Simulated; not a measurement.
**LiI (Lithium Iodide): levels of theory compared**

Wanted: a comparison of 6 runs (HSE06/STO-3G, wB97M-V/STO-3G, wB97X/STO-3G, RPA@PBE/STO-3G, MP2/STO-3G, FCI/STO-3G) of LiI (Lithium Iodide). 

Program for the calculation: unnamed code.

35 further runs of the same task are left out: 4 that didn't finish, 31 set aside as unsound or not needed.

**What is known from experiment.**

Lithium iodide, free LiI molecule

The values below are compiled reference values for the diatomic molecule in the gas phase, not for the rock-salt solid. In the $X\,^1\Sigma^+$ ground state the equilibrium bond length from molecular spectroscopy is $2.392$ Å [2], given elsewhere as $2.39$ Å [3]. The rotational constant $B_e$ is $0.4432\ \mathrm{cm^{-1}}$ [2], which matches this bond length for $^{7}\mathrm{Li}^{127}\mathrm{I}$.

The harmonic wavenumber $\omega_e$ is $498.2\ \mathrm{cm^{-1}}$ [2], and the stretching wavenumber of $498\ \mathrm{cm^{-1}}$ tabulated elsewhere [1] is the same harmonic constant, not the observed fundamental. A calculated harmonic value compares directly with $\omega_e$; anharmonicity puts the observed fundamental lower, by roughly $7\ \mathrm{cm^{-1}}$.

For the electric dipole moment, the tabulated values are $7.39$ D [3], $7.428$ D [4] and $7.43$ D [5], a spread of about $0.04$ D. The lowest appears to be the dipole moment at the equilibrium bond length, whereas the other two correspond to the vibrational ground state, so the difference is largely one of definition.

The bond dissociation energy is $347\ \mathrm{kJ\,mol^{-1}}$ [6]. Spin-orbit coupling matters here, because it lowers the ground level of the free iodine atom much more than it lowers the closed-shell molecule. A calculation that omits it therefore overestimates the dissociation energy, by roughly $30\ \mathrm{kJ\,mol^{-1}}$. Zero-point vibration makes the dissociation energy at absolute zero smaller than the static well depth by a further $3\ \mathrm{kJ\,mol^{-1}}$ or so.

The nuclear quadrupole coupling constant $eqQ$ of $^{127}\mathrm{I}$ is tabulated as $-198.2$ MHz [8], and its magnitude as $198.15$ MHz [7]. Both are old values, and later measurements give a slightly smaller magnitude, by roughly 2 %, so these values should not be used to judge a calculated electric field gradient more closely than that.

Sources

[1] a printed reference work, on vibrational frequencies versus valence and coordination number
[2] a printed reference work, on spectroscopic constants of diatomic molecules
[3] a printed reference work, on thermodynamic properties and molecular dipole moments tables
[4] a printed reference work, on electric dipole moments of small molecules
[5] a printed reference work, on bond lengths and dipole moments of small molecules
[6] a printed reference work, on melting points, boiling points and bond dissociation energies
[7] a printed reference work, on nuclear quadrupole coupling in diatomic halides
[8] a printed reference work, on nuclear quadrupole coupling constants in molecules

The runs below aren't set against these values.

## (1) The structure to begin with

LiI: 2 atoms, total charge 0, spin state singlet. As SMILES, `[Li][I]`. The I2–Li1 distance was set to 3.588 Å, away from the relaxed value.

Bond lengths: Li1–I2 3.588 Å.

## (2) The energy at HSE06/STO-3G (run 1)

run.yaml

```yaml
crystal:
  periodic: [false, false, false]
  atoms:
    - {symbol: Li, position_ang: [0.000000, 0.000000, -1.195976]}
    - {symbol: I, position_ang: [0.000000, 0.000000, 2.391924]}
basis:
  gaussian:
    orbitals: STO-3G
hamiltonian:
  xc: {name: HSE06}
accuracy: high
```

Started as:

```sh
$ dft run run.yaml --threads 1 --pin off --max-ram 2610MiB --events-out events.jsonl --progress --plain --runs-dir runs
```

What it wrote:

```text
Warning: RAYON_NUM_THREADS=1 ignored (pool sized by the plan → 1); use --threads N
Functional definition: HSE06
  name "HSE06"
  parameter a = 0.25
  parameter omega = 0.11/bohr
  exchange = pbe_x - a*pbe_x_sr(omega) + a*exact_x_sr(omega)
  correlation = pbe_c
389 factors; integrals over basis functions are off by at most 4.8e-9 eV
58 factors; integrals over basis functions are off by at most 1.2e-9 eV
mean field evaluation 1: about -186667.4546 eV, gradient 7.9e0 eV
mean field evaluation 2: about -186590.6630 eV, gradient 9.8e1 eV
mean field evaluation 4: about -186668.6882 eV, gradient 2.9e0 eV
mean field evaluation 8: about -186668.8139 eV, gradient 1.7e-1 eV
mean field evaluation 16: about -186668.8142 eV, gradient 1.9e-5 eV
mean field evaluation 32: about -186666.1303 eV, gradient 8.5e0 eV
mean field -186668.81419215 eV, -6859.9523928950 hartree, gradient 2.3e-9 eV, S^2 0.000000; 3 other end points of the search recorded, 0 dependent functions left out
reference -186668.81419494 eV, -6859.9523929974 hartree; 28, 28 occupied and 4, 4 virtual orbitals, 389 factors
Total energy: -186668.81419494 eV, -6859.9523929974 hartree
```

Run time: 3.9 s. Hardware: 1 thread of Arm Neoverse V2, shared host; peak memory 0.1 GiB.

## (3) A single-point energy at wB97M-V/STO-3G (run 2)

in.yaml

```yaml
crystal:
  periodic: [false, false, false]
  atoms:
    - {symbol: Li, position_ang: [0.000000, 0.000000, -1.195976]}
    - {symbol: I, position_ang: [0.000000, 0.000000, 2.391924]}
basis:
  gaussian:
    orbitals: STO-3G
hamiltonian:
  xc: {name: wB97M-V}
accuracy: high
```

Started as:

```sh
$ dft run in.yaml --threads 1 --pin off --max-ram 2610MiB --events-out events.jsonl --progress --plain --runs-dir runs
```

What it wrote (excerpt; [...] marks lines left out):

```text
Warning: RAYON_NUM_THREADS=1 ignored (pool sized by the plan → 1); use --threads N
Functional definition: wB97M-V
  name "wB97M-V"
[...]
  gx(w, u) = 1 - cx + cx01*u + cx10*w
  gss(w, u) = css00 + css04*u^4 + css10*w + css20*w^2 + css43*w^4*u^3
  gos(w, u) = cos00 + cos10*w + (cos20 + cos21*u)*w^2 + (cos60 + cos61*u)*w^6
[...]
      + integral(e_c_pw_mod_opposite_spin*gos(b97_w_opposite, b97_u_opposite)) + vv10(b, c)
389 factors; integrals over basis functions are off by at most 4.8e-9 eV
126 factors; integrals over basis functions are off by at most 1.8e-9 eV
[...]
mean field -186679.11481453 eV, -6860.3309337851 hartree, gradient 4.7e-8 eV, S^2 0.000000; 0 other end points of the search recorded, 0 dependent functions left out
reference -186679.11481825 eV, -6860.3309339220 hartree; 28, 28 occupied and 4, 4 virtual orbitals, 389 factors
Total energy: -186679.11481825 eV, -6860.3309339220 hartree
```

Wall time 28 s (1 thread of Arm Neoverse V2, shared host); peak memory 0.29 GiB.

Run 3 isn't shown in full; the table further down has it.

## (4) The energy at RPA@PBE/STO-3G (run 4)

Changes to in.yaml since step 3:

```diff
@@ -8,4 +8,7 @@
     orbitals: STO-3G
+accuracy: high
+correlation:
+  method: rpa
+  frozen_orbitals: {I: 18, Li: 0}
 hamiltonian:
-  xc: {name: wB97M-V}
-accuracy: high
+  xc: pbe
```

Started as:

```sh
$ dft run in.yaml --threads 1 --pin off --max-ram 2610MiB --events-out events.jsonl --progress --plain --runs-dir runs
```

What it wrote (excerpt; [...] marks lines left out):

```text
Warning: RAYON_NUM_THREADS=1 ignored (pool sized by the plan → 1); use --threads N
Functional definition: PBE
  name "PBE"
[...]
389 factors; integrals over basis functions are off by at most 4.8e-9 eV
[...]
mean field -186658.44147316 eV, -6859.5712025026 hartree, gradient 1.1e-8 eV, S^2 0.000000; 6 other end points of the search recorded, 0 dependent functions left out
18 core orbitals not correlated: weight in the atoms' cores, before any rotation towards them, 1.000 or more for the frozen orbitals, at most 0.000 for the correlated occupied ones
reference -186615.64407442 eV, -6857.9984271083 hartree; 10, 10 occupied and 4, 4 virtual orbitals, 389 factors
Total energy: -186617.09153638 eV, -6858.0516203541 hartree
```

It took 5.4 s on 1 thread of Arm Neoverse V2, shared host; peak memory 0.1 GiB.

Run 5 isn't shown in full; the table further down has it.

## (5) A single-point energy at FCI/STO-3G (run 6)

Changes to run.yaml since step 2:

```diff
@@ -8,4 +8,5 @@
     orbitals: STO-3G
-hamiltonian:
-  xc: {name: HSE06}
+correlation:
+  method: fci
+  frozen_orbitals: {I: 18, Li: 0}
 accuracy: high
```

Started as:

```sh
$ dft run run.yaml --threads 1 --pin off --max-ram 2610MiB --events-out events.jsonl --progress --plain --runs-dir runs
```

What it wrote:

```text
Warning: RAYON_NUM_THREADS=1 ignored (pool sized by the plan → 1); use --threads N
Functional definition: HF
  name "HF"
  exchange = exact_x
  correlation = 0
389 factors; integrals over basis functions are off by at most 4.8e-9 eV
mean field evaluation 1: about -186614.3699 eV, gradient 8.2e0 eV
mean field evaluation 2: about -186614.3857 eV, gradient 8.2e0 eV
mean field evaluation 4: about -186615.8659 eV, gradient 7.1e-1 eV
mean field evaluation 8: about -186615.8699 eV, gradient 1.8e-1 eV
mean field evaluation 16: about -186615.8708 eV, gradient 1.8e-8 eV
mean field -186615.87076098 eV, -6858.0067576858 hartree, gradient 1.8e-8 eV, S^2 0.000000; 0 other end points of the search recorded, 0 dependent functions left out; unrestricted orbitals would lower it
18 core orbitals not correlated: weight in the atoms' cores, before any rotation towards them, 1.000 or more for the frozen orbitals, at most 0.000 for the correlated occupied ones
reference -186615.87076098 eV, -6858.0067576858 hartree; 10, 10 occupied and 4, 4 virtual orbitals, 389 factors
state -186616.62678806 eV, -6858.0345411682 hartree
Total energy: -186616.62678806 eV, -6858.0345411682 hartree
```

It took 1.6 s on 1 thread of Arm Neoverse V2, shared host.

## (6) All runs side by side

| run | level | frozen core orbitals | energy (Eh) | wall time |
| --- | --- | --- | --- | --- |
| 1 | HSE06/STO-3G | – | -6859.952393 | 3.9 s |
| 2 | wB97M-V/STO-3G | – | -6860.330934 | 28 s |
| 3 | wB97X/STO-3G | – | -6860.405311 | 8.4 s |
| 4 | RPA@PBE/STO-3G | 18 | -6858.051620 | 5.4 s |
| 5 | MP2/STO-3G | 18 | -6858.022120 | 0.3 s |
| 6 | FCI/STO-3G | 18 | -6858.034541 | 1.6 s |

## (7) Summary of results

```
                                           quantity           value
                                run 6: total energy  -6858.03454 Eh
run 6: correlation energy (18 core orbitals frozen)       -27.8 mEh
```

**Reading.** Against full CI in this basis: MP2 +12.4 mEh. Totals of different functionals can't be ranked against each other. In run 5 the log says that unrestricted orbitals would lower the reference, so the values rest on an unstable closed-shell determinant (other closed-shell runs at this shape may share the fault). In runs 1, 2, 3, 4, 5, 6 the basis is minimal, so the values are rough. In runs 1, 2, 3, 4, 5, 6 relativity is left out where basis or elements ask for it. All runs together took 47 s, the longest 28 s.
